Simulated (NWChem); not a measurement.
# PBE/pcseg-1 run of BCl3 (boron trichloride)

What is the vertical ionisation energy of BCl3 (boron trichloride) at PBE/pcseg-1? 

The calculation is run with NWChem 7.3.0.

**What is known from experiment.**

Boron trichloride is a planar, trigonal molecule (D₃h) in which three equal B–Cl σ bonds are supplemented by π donation from chlorine into the otherwise empty boron p orbital.

The bond length from gas electron diffraction is 1.742 Å [6]. An older compiled value, 1.72 ± 0.01 Å [5], is short against the modern distance of about 1.74 Å, and the diffraction value is to be preferred. Being averaged over vibration, the latter exceeds the equilibrium distance by some thousandths of an ångström, which matters at the precision quoted.

The π system and the chlorine lone pairs appear in compiled ultraviolet photoelectron data for the gas. The first ionisation, from the in-plane lone-pair orbital 1a₂′, has an adiabatic energy of 11.64 ± 0.02 eV and a vertical energy of 11.73 ± 0.01 eV [4]. For the band assigned to 1e″, the out-of-plane lone pairs, the corresponding energies are 12.19 ± 0.04 and 12.39 ± 0.02 eV [4]; this assignment is disputed, and another study gives the band to the in-plane orbital 3e′. The π-bonding orbital 1a₂″ follows at 14.22 ± 0.02 eV adiabatic and 14.42 ± 0.01 eV vertical [4]. The vertical energies are the ones to set beside a calculation that keeps the cation at the neutral geometry; the adiabatic ones call for a relaxed cation.

The strength of the bonds is reflected in the enthalpy of formation of the gas from the elements, compiled as −96.5 kcal/mol at 298 K [1, 2]. The value of −403.76 kJ/mol in another reference work [3] is the same figure in other units, so the three entries are best counted as one.

Sources

[1] a printed reference work, on thermochemical data for barium, beryllium, bismuth, boron compounds
[2] a printed reference work, on standard thermodynamic properties of inorganic and organic compounds
[3] a printed reference work, on standard thermodynamic data of inorganic and organic substances
[4] a printed reference work, on ultraviolet photoelectron ionization energies of small molecules
[5] a printed reference work, on bond lengths and angles of inorganic molecules
[6] a printed reference work, on gas-phase structures of small inorganic molecules

The runs below aren't set against these values.

**1. The molecule**

BCl3: 4 atoms, total charge 0, spin state singlet. SMILES: `ClB(Cl)Cl`. Geometry: relaxed at PBE0-D4/def2-TZVP.

Bond lengths: Cl1–B2 1.737 Å, B2–Cl3 1.737 Å, B2–Cl4 1.737 Å. Angles: Cl1–B2–Cl3 120.0°, Cl1–B2–Cl4 120.0°, Cl3–B2–Cl4 120.0°.

**2. The energy at PBE/pcseg-1**

bcl3.nw reads:

```
START bcl3
memory stack 880 mb heap 220 mb global 1100 mb
charge 0

GEOMETRY units angstrom noautosym nocenter noautoz
  Cl      -0.257920       0.516440       1.638340
  B        0.000000       0.000000      -0.000010
  Cl       0.942010      -1.423060      -0.324000
  Cl      -0.684100       0.906610      -1.314320
END

BASIS spherical bse
  * library pcseg-1
END

DFT
  xc xpbe96 cpbe96
  grid fine
  convergence energy 1e-08
  iterations 100
  mulliken
  print low
END

TASK dft energy
```

Run with:

```sh
$ nwchem bcl3.nw > bcl3.out
```

The program printed:

```text
[...]
 d= 0,ls=0.0,diis     1  -1404.8219142866 -1.63D+03  2.48D-02  7.67D-01     0.8
[...]
 d= 0,ls=0.0,diis     8  -1404.9186791148  1.64D-09  1.36D-06  1.54D-08     4.9
         Total DFT energy =    -1404.918679114800
      One electron energy =    -2397.564818479137
           Coulomb energy =      850.717964999561
    Exchange-Corr. energy =      -88.245004061778
 Nuclear repulsion energy =      230.173178426555
[...]
      Total Density - Mulliken Population Analysis
     ---------------------------------------------
    Atom       Charge   Shell Charges
 -----------   ------   -------------------------------------------------------
    1 Cl  17    17.11   2.00  1.99  1.26  0.69  5.99  3.84  1.31  0.03
    2 B    5     4.67   1.99  0.71  0.07  1.58  0.24  0.08
    3 Cl  17    17.11   2.00  1.99  1.26  0.69  5.99  3.84  1.31  0.03
    4 Cl  17    17.11   2.00  1.99  1.26  0.69  5.99  3.84  1.31  0.03
[...]
```

It took 5.4 s on 1 thread of Intel Xeon 6975P-C (Granite Rapids), shared host; peak memory 0.11 GiB.

**3. The doublet cation**

bcl3.nw reads:

```
echo
start bcl3
memory stack 880 mb heap 220 mb global 1100 mb
charge 1

geometry noautosym nocenter noautoz
Cl    -0.257920     0.516440     1.638340
B      0.000000     0.000000    -0.000010
Cl     0.942010    -1.423060    -0.324000
Cl    -0.684100     0.906610    -1.314320
end

basis spherical bse
* library pcseg-1
end

dft
xc xpbe96 cpbe96
mult 2
grid fine
convergence energy 1e-08
iterations 100
mulliken
noprint "final vectors analysis"
end

task dft
```

Run with:

```sh
$ nwchem bcl3.nw > bcl3.out
```

The program printed:

```text
[...]
          Wavefunction type:  spin polarized.
          No. of atoms     :     4
          No. of electrons :    55
[...]
          Charge           :     1
          Spin multiplicity:     2
[...]
          AO basis - number of functions:    68
[...]
              XC Information
              --------------
          PerdewBurkeErnzerhof Exchange Functional  1.000
            Perdew 1991 LDA Correlation Functional  1.000 local
           PerdewBurkeErnz. Correlation Functional  1.000 non-local
[...]
 d= 0,ls=0.0,diis     1  -1404.4052432384 -1.63D+03  1.41D-02  3.16D-01     1.1
[...]
 d= 0,ls=0.0,diis    11  -1404.5159514676 -6.63D-09  5.56D-07  1.70D-09     9.3
[...]
         Total DFT energy =    -1404.515951467583
      One electron energy =    -2383.570199077348
           Coulomb energy =      836.774687641159
    Exchange-Corr. energy =      -87.893618457949
 Nuclear repulsion energy =      230.173178426555
[...]
      Total Density - Mulliken Population Analysis
     ---------------------------------------------
    Atom       Charge   Shell Charges
 -----------   ------   -------------------------------------------------------
    1 Cl  17    16.79   2.00  1.99  1.31  0.67  5.98  3.76  1.04  0.03
    2 B    5     4.63   1.99  0.72  0.05  1.59  0.20  0.08
    3 Cl  17    16.79   2.00  1.99  1.31  0.67  5.98  3.76  1.04  0.03
    4 Cl  17    16.79   2.00  1.99  1.31  0.67  5.98  3.76  1.04  0.03
[...]
      <S2> =      0.7513 (Exact =     0.7500)
[...]
```

Run time: 9.9 s. Hardware: 1 thread of Intel Xeon 6975P-C (Granite Rapids), shared host; peak memory 0.12 GiB.

**4. Summary of results**

Level: PBE/pcseg-1.

| quantity | value |
| --- | --- |
| singlet BCl3: total energy | -1404.91868 Eh |
| doublet cation: total energy | -1404.51595 Eh |
| doublet cation: ⟨S²⟩ | 0.751 |
| vertical ionisation energy (to the doublet cation) | 10.959 eV |

The vertical ionisation energy comes to 10.96 eV (1057 kJ/mol). Mulliken charges (singlet BCl3) run from -0.11 on Cl1 to +0.33 on B2.
